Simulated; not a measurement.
# SiH3Br (SMILES [SiH3]Br): functionals against CCSD(T) at one geometry

The atoms stand at a structure displaced at random from a GFN2-xTB minimum. How far do the functionals agree with CCSD(T) there?

The runs use an electronic-structure code, Gaussian basis; single points in def2-TZVPP.

Correlated methods freeze the cores. Filled d shells of the heavier atoms are correlated.

**1. The starting structure**

SMILES `[SiH3]Br`, 5 atoms, charge 0, spin multiplicity 1.

Atoms are counted from 1 here; the program's logs count them from 0.

Bond lengths: Si1–Br2 2.142 Å, Si1–H3 1.448 Å, Si1–H4 1.520 Å, Si1–H5 1.444 Å. Angles: Br2–Si1–H3 106.7°, Br2–Si1–H4 100.2°, Br2–Si1–H5 100.5°, H3–Si1–H4 120.8°, H3–Si1–H5 117.9°, H4–Si1–H5 107.2°.

Coordinates:

```xyz
5
charge 0, multiplicity 1
Si   -0.22700    0.05810   -0.00670
Br    1.72880   -0.65430    0.49920
H    -1.06040   -0.15420    1.15810
H    -0.47210   -0.71740   -1.29090
H     0.07810    1.41920   -0.38040
```

**2. CCSD(T)/def2-TZVPP**

run/in.yaml reads:

```yaml
crystal:
  periodic: [false, false, false]
  atoms:
    - {symbol: Si, position_ang: [-0.227000, 0.058100, -0.006700]}
    - {symbol: Br, position_ang: [1.728800, -0.654300, 0.499200]}
    - {symbol: H, position_ang: [-1.060400, -0.154200, 1.158100]}
    - {symbol: H, position_ang: [-0.472100, -0.717400, -1.290900]}
    - {symbol: H, position_ang: [0.078100, 1.419200, -0.380400]}
basis:
  gaussian: {orbitals: def2-TZVPP}
correlation: {method: ccsd_t}
output: {forces: true}
```

No record of the launch command was kept for these runs.

**3. PBE0-D4/def2-TZVPP**

Changes to run/in.yaml since step 2:

```diff
@@ -10,3 +10,3 @@
   gaussian: {orbitals: def2-TZVPP}
-correlation: {method: ccsd_t}
-output: {forces: true}
+hamiltonian: {xc: pbe0, dispersion: d4}
+output: {forces: true, orbitals: {seedname: orbitals}}
```

**4. wB97M-V/def2-TZVPP**

Changes to run/in.yaml since step 3:

```diff
@@ -10,3 +10,3 @@
   gaussian: {orbitals: def2-TZVPP}
-hamiltonian: {xc: pbe0, dispersion: d4}
-output: {forces: true, orbitals: {seedname: orbitals}}
+hamiltonian: {xc: {name: wB97M-V}}
+output: {forces: true}
```

**5. r2SCAN-D4/def2-TZVPP**

Changes to run/in.yaml since step 4:

```diff
@@ -10,3 +10,3 @@
   gaussian: {orbitals: def2-TZVPP}
-hamiltonian: {xc: {name: wB97M-V}}
+hamiltonian: {xc: r2scan, dispersion: d4}
 output: {forces: true}
```

**6. PBE-D4/def2-TZVPP**

Changes to run/in.yaml since step 5:

```diff
@@ -10,3 +10,3 @@
   gaussian: {orbitals: def2-TZVPP}
-hamiltonian: {xc: r2scan, dispersion: d4}
+hamiltonian: {xc: pbe, dispersion: d4}
 output: {forces: true}
```

**7. LC-wPBE/def2-TZVPP**

Changes to run/in.yaml since step 6:

```diff
@@ -10,3 +10,3 @@
   gaussian: {orbitals: def2-TZVPP}
-hamiltonian: {xc: pbe, dispersion: d4}
+hamiltonian: {xc: {name: LC-wPBE}}
 output: {forces: true}
```

**8. BLYP-D4/def2-TZVPP**

Changes to run/in.yaml since step 7:

```diff
@@ -10,3 +10,3 @@
   gaussian: {orbitals: def2-TZVPP}
-hamiltonian: {xc: {name: LC-wPBE}}
+hamiltonian: {xc: {name: BLYP}, dispersion: d4}
 output: {forces: true}
```

(Steps that only read results are left out.)

What does the calculation give? Wanted: energy less free atoms, CCSD(T)/def2-TZVPP; RMS force component; RMS force error; HOMO and LUMO, PBE0-D4; T1 diagnostic.

As calculated:

```
                                  quantity                                                                                           value
energy less free atoms, CCSD(T)/def2-TZVPP                                                                                  -1304.1 kJ/mol
                       RMS force component                                                            0.722 to 0.839 eV/Å over the methods
                           RMS force error  PBE0-D4 0.062, wB97M-V 0.044, r2SCAN-D4 0.045, PBE-D4 0.136, LC-wPBE 0.100, BLYP-D4 0.153 eV/Å
                    HOMO and LUMO, PBE0-D4                                                                              -8.23 and -0.26 eV
                             T1 diagnostic                                                                                           0.007
```

In words: Against CCSD(T) the functionals' energies less atoms differ by -30.3 to +1.8 kJ/mol, PBE-D4 by -5.2 kJ/mol. The reference is not at the basis limit: in triple zeta CCSD(T) underbinds, which counts against methods that bind more; the gaps are no ranking. The forces of wB97M-V come nearest to CCSD(T), those of BLYP-D4 are farthest. Frozen-core CCSD(T) forces in triple zeta carry basis errors of their own, and this is one geometry, so small gaps rank nothing.

**Sources of the measured values.**

All values here refer to gaseous SiH₃Br and are taken from reference compilations.

Microwave spectroscopy gives the Si–Br bond length. One compilation lists 2.210 Å [4]; another lists 2.209 Å [3], an old value that is labelled as an equilibrium length but is probably an effective one. An effective length includes zero-point motion and would normally exceed the minimum-energy distance by a few thousandths of an ångström, more than the difference between the two entries.

Four of the molecule's six fundamentals, all from vibrational spectroscopy, are given here. The two Si–H stretches nearly coincide, with the symmetric ν₁ (a₁) at 2200 cm⁻¹ and the degenerate ν₄ (e) at 2196 cm⁻¹ [2]. The symmetric SiH₃ deformation ν₂ (a₁) lies at 930 cm⁻¹, and the Si–Br stretch ν₃ (a₁) at 430 cm⁻¹ [2]. These are observed transitions, not harmonic frequencies. Anharmonicity matters most for the Si–H stretches, whose harmonic wavenumbers lie higher by roughly 80 cm⁻¹, far more than the separation of ν₁ and ν₄.

Gas-phase measurement of the electric dipole moment gives a total of 1.33 ± 0.03 D [1].

Photoelectron spectroscopy of the gas gives a Si 2p binding energy of 108.0 eV [5], quoted as one energy for the 2p level as a whole.

Sources

[1] a printed reference work, on gas-phase electric dipole moments of inorganic molecules
[2] a printed reference work, on vibrational frequencies of small polyatomic molecules
[3] a printed reference work, on microwave rotational spectra and molecular bond lengths
[4] a printed reference work, on gas-phase molecular structures of inorganic molecules
[5] a printed reference work, on core-level binding energies from photoelectron spectroscopy

Wall times with 5 atoms in the input: PBE-D4/def2-TZVPP, 0.85 s; BLYP-D4/def2-TZVPP, 0.86 s; LC-wPBE/def2-TZVPP, 1.1 s; PBE0-D4/def2-TZVPP, 1.2 s; r2SCAN-D4/def2-TZVPP, 1.9 s; wB97M-V/def2-TZVPP, 3.7 s; CCSD(T)/def2-TZVPP, 41 s. They ran on 4 threads (processor not recorded). Each time covers all that its run computed. The program was a development build.
